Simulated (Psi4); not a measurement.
# GeH3F (GeFH3) at B3LYP/cc-pVQZ-DK (sfX2C, density fitting, sweep point 3)

Aim: the vertical singlet–triplet gap of GeH3F (GeFH3) at B3LYP/cc-pVQZ-DK (sfX2C, density fitting, sweep point 3), from 2 runs. 

The results are computed with Psi4 1.11.

**Experimental background.**

Vibrational spectroscopy of the gas gives all six fundamentals of this C₃ᵥ molecule, here as compiled values. The Ge–H stretches lie at 2120.6 cm⁻¹ (ν₁, a₁) and 2131.8 cm⁻¹ (ν₄, e) [1]. The GeH₃ deformations follow at 859.0 cm⁻¹ (ν₂, a₁) and 874.2 cm⁻¹ (ν₅, e), the Ge–F stretch at 689.1 cm⁻¹ (ν₃, a₁) and the GeH₃ rock at 642.5 cm⁻¹ (ν₆, e) [1]. These are observed fundamentals, so they include anharmonicity. It matters most for the Ge–H stretches, where harmonic wavenumbers lie higher by very roughly 70 cm⁻¹.

Microwave and infrared spectroscopy together give a Ge–F bond length of 1.732 Å in the gas, also a compiled value [2]. Zero-point motion generally makes a bond length derived from rotational constants slightly longer than the equilibrium one, here by perhaps a few thousandths of an ångström.

Photoelectron spectroscopy of the gas gives a compiled vertical ionisation energy of 12.3 eV for the 2e orbital [3]. The label counts valence orbitals only, since an all-electron numbering would also include e orbitals of the germanium core. The matching calculated quantity is the energy difference between cation and neutral molecule, both at the neutral geometry; an adiabatic value would also include the relaxation of the cation.

Sources

[1] a printed reference work, on vibrational frequencies of small polyatomic molecules
[2] a printed reference work, on gas-phase molecular structures, bond lengths and angles
[3] a printed reference work, on photoelectron ionization energies of small inorganic molecules

This is context; the session makes no direct comparison.

## 1. The system as given

GeH3F has 5 atoms, charge 0, and is taken as a singlet. SMILES: `[H][Ge]([H])([H])[F]`. Geometry: a GFN2-xTB relaxation, a rough one for these elements and not checked as a minimum.

Bond lengths: Ge1–F2 1.735 Å, Ge1–H3 1.493 Å, Ge1–H4 1.492 Å, Ge1–H5 1.493 Å. Angles: F2–Ge1–H3 103.4°, F2–Ge1–H4 103.3°, F2–Ge1–H5 103.4°, H3–Ge1–H4 114.7°, H3–Ge1–H5 114.9°, H4–Ge1–H5 114.9°.

## 2. The energy at B3LYP/cc-pVQZ-DK (sfX2C, density fitting, sweep point 3)

calc.dat reads:

```
memory 1600 mb

molecule system {
  0 1
  Ge    -0.001260     0.000720    -0.139740
  F      0.010260    -0.018210     1.594920
  H      1.448570     0.011740    -0.494610
  H     -0.731820     1.260740    -0.465520
  H     -0.725750    -1.254990    -0.495050
  symmetry c1
}

set basis cc-pVQZ-DK
set reference rks
set puream true
set scf_type df
set dft_radial_points 99
set dft_spherical_points 590
set relativistic x2c

energy_value, wavefunction = energy('b3lyp', return_wfn=True)
```

Command:

```
$ psi4 -i calc.dat -o calc.out -n 1
```

calc.out:

```text
[...]
  Running in c1 symmetry.
[...]
  Nuclear repulsion =  128.149118000461129
[...]
  Multiplicity = 1
[...]
  Nalpha       = 22
  Nbeta        = 22
[...]
    Number of basis functions: 213
[...]
    WARNING: The X2C and Dirac Hamiltonians have substatially different eigenvalues!
             This is probably caused by the recontraction of the basis set.
[...]
   @DF-RKS iter   1: -2199.05872682669087   -1.99162e+00   1.34007e-02 ADIIS/DIIS
[...]
   @DF-RKS iter   8: -2200.68177798534543   -1.33697e-07   4.26974e-07 DIIS
[...]
    Orbital Energies [Eh]
    ---------------------
    Doubly Occupied:
       1A   -404.175610     2A    -51.050787     3A    -44.606457
       4A    -44.605212     5A    -44.605206     6A    -24.655573
       7A     -6.447913     8A     -4.463466     9A     -4.459577
      10A     -4.459566    11A     -1.230042    12A     -1.209922
      13A     -1.209913    14A     -1.206780    15A     -1.206766
      16A     -1.125481    17A     -0.592341    18A     -0.423907
      19A     -0.419112    20A     -0.419004    21A     -0.348425
      22A     -0.348184
[...]
  @DF-RKS Final Energy: -2200.68177798534543
   => Energetics <=
    Nuclear Repulsion Energy =            128.1491180004611294
    One-Electron Energy =               -3318.9672911718503201
    Two-Electron Energy =                1064.1378234708070067
    DFT Exchange-Correlation Energy =     -74.0014282847632785
    Empirical Dispersion Energy =           0.0000000000000000
    VV10 Nonlocal Energy =                  0.0000000000000000
    Total Energy =                      -2200.6817779853454340
[...]
 Multipole Moments:
 ------------------------------------------------------------------------------------
     Multipole            Electronic (a.u.)      Nuclear  (a.u.)        Total (a.u.)
 ------------------------------------------------------------------------------------
 L = 1.  Multiply by 2.5417464519 to convert [e a0] to [Debye]
 Dipole X            :         -0.0078068            0.0009478           -0.0068590
 Dipole Y            :          0.0031651            0.0053050            0.0084701
 Dipole Z            :         -0.8184381           -0.1113019           -0.9297400
 Magnitude           :                                                    0.9298038
[...]
```

Wall time 23 s (1 thread of Intel Xeon Platinum 8559C (Emerald Rapids), shared host); peak memory 1.4 GiB.

## 3. The triplet, same level

job.dat reads:

```
memory 1600 mb

molecule m {
  0 3
  Ge    -0.001260     0.000720    -0.139740
  F      0.010260    -0.018210     1.594920
  H      1.448570     0.011740    -0.494610
  H     -0.731820     1.260740    -0.465520
  H     -0.725750    -1.254990    -0.495050
  symmetry c1
}

set basis cc-pVQZ-DK
set reference uks
set puream true
set scf_type df
set dft_radial_points 99
set dft_spherical_points 590
set maxiter 150
set relativistic x2c

e_tot = energy('b3lyp')
```

Command:

```
$ psi4 job.dat job.out -n 1
```

job.out:

```text
[...]
  Running in c1 symmetry.
[...]
  Nuclear repulsion =  128.149118000461129
[...]
  Multiplicity = 3
[...]
  Nalpha       = 23
  Nbeta        = 21
[...]
    Number of basis functions: 213
[...]
    WARNING: The X2C and Dirac Hamiltonians have substatially different eigenvalues!
             This is probably caused by the recontraction of the basis set.
[...]
   @DF-UKS iter   1: -2198.60506972530766   -1.53796e+00   1.37624e-02 DIIS/ADIIS
[...]
   @DF-UKS iter  18: -2200.41495897188770    1.73839e-07   9.49060e-07 DIIS
[...]
   @S^2 Observed:                2.009637914E+00
[...]
    Orbital Energies [Eh]
    ---------------------
    Alpha Occupied:
       1A   -404.199994     2A    -51.075139     3A    -44.631493
       4A    -44.629944     5A    -44.629025     6A    -24.739580
       7A     -6.473015     8A     -4.490383     9A     -4.485007
      10A     -4.482963    11A     -1.267935    12A     -1.238939
      13A     -1.236404    14A     -1.233828    15A     -1.229573
      16A     -1.189762    17A     -0.644692    18A     -0.506064
      19A     -0.492296    20A     -0.472103    21A     -0.436191
      22A     -0.381915    23A     -0.101569
    Alpha Virtual:
      24A     -0.012424    25A      0.020638    26A      0.020770
[...]
  @DF-UKS Final Energy: -2200.41495897188770
   => Energetics <=
    Nuclear Repulsion Energy =            128.1491180004611294
    One-Electron Energy =               -3317.2964727923153987
    Two-Electron Energy =                1062.6334990526934234
    DFT Exchange-Correlation Energy =     -73.9011032327270101
    Empirical Dispersion Energy =           0.0000000000000000
    VV10 Nonlocal Energy =                  0.0000000000000000
    Total Energy =                      -2200.4149589718881543
[...]
 Multipole Moments:
 ------------------------------------------------------------------------------------
     Multipole            Electronic (a.u.)      Nuclear  (a.u.)        Total (a.u.)
 ------------------------------------------------------------------------------------
 L = 1.  Multiply by 2.5417464519 to convert [e a0] to [Debye]
 Dipole X            :          0.1496807            0.0009478            0.1506285
 Dipole Y            :          0.2690584            0.0053050            0.2743634
 Dipole Z            :         -0.1063176           -0.1113019           -0.2176194
 Magnitude           :                                                    0.3812118
[...]
```

It took 62 s on 1 thread of Intel Xeon Platinum 8559C (Emerald Rapids), shared host; peak memory 1.4 GiB.

## 4. What came out

At B3LYP/cc-pVQZ-DK (sfX2C, density fitting, sweep point 3):

| quantity | value |
| --- | --- |
| singlet: total energy | -2200.68178 Eh |
| singlet: dipole moment | 2.36 D |
| singlet: HOMO energy | -9.47 eV |
| singlet: LUMO energy | -0.71 eV |
| singlet: HOMO–LUMO gap | 8.76 eV |
| triplet: total energy | -2200.41496 Eh |
| triplet: dipole moment | 0.97 D |
| triplet: HOMO energy (highest over α and β) | -2.76 eV |
| triplet: ⟨S²⟩ | 2.010 |
| vertical energy of the triplet above the singlet | 7.261 eV |

What this shows: At this shape the triplet lies 7.26 eV (701 kJ/mol) above the singlet.
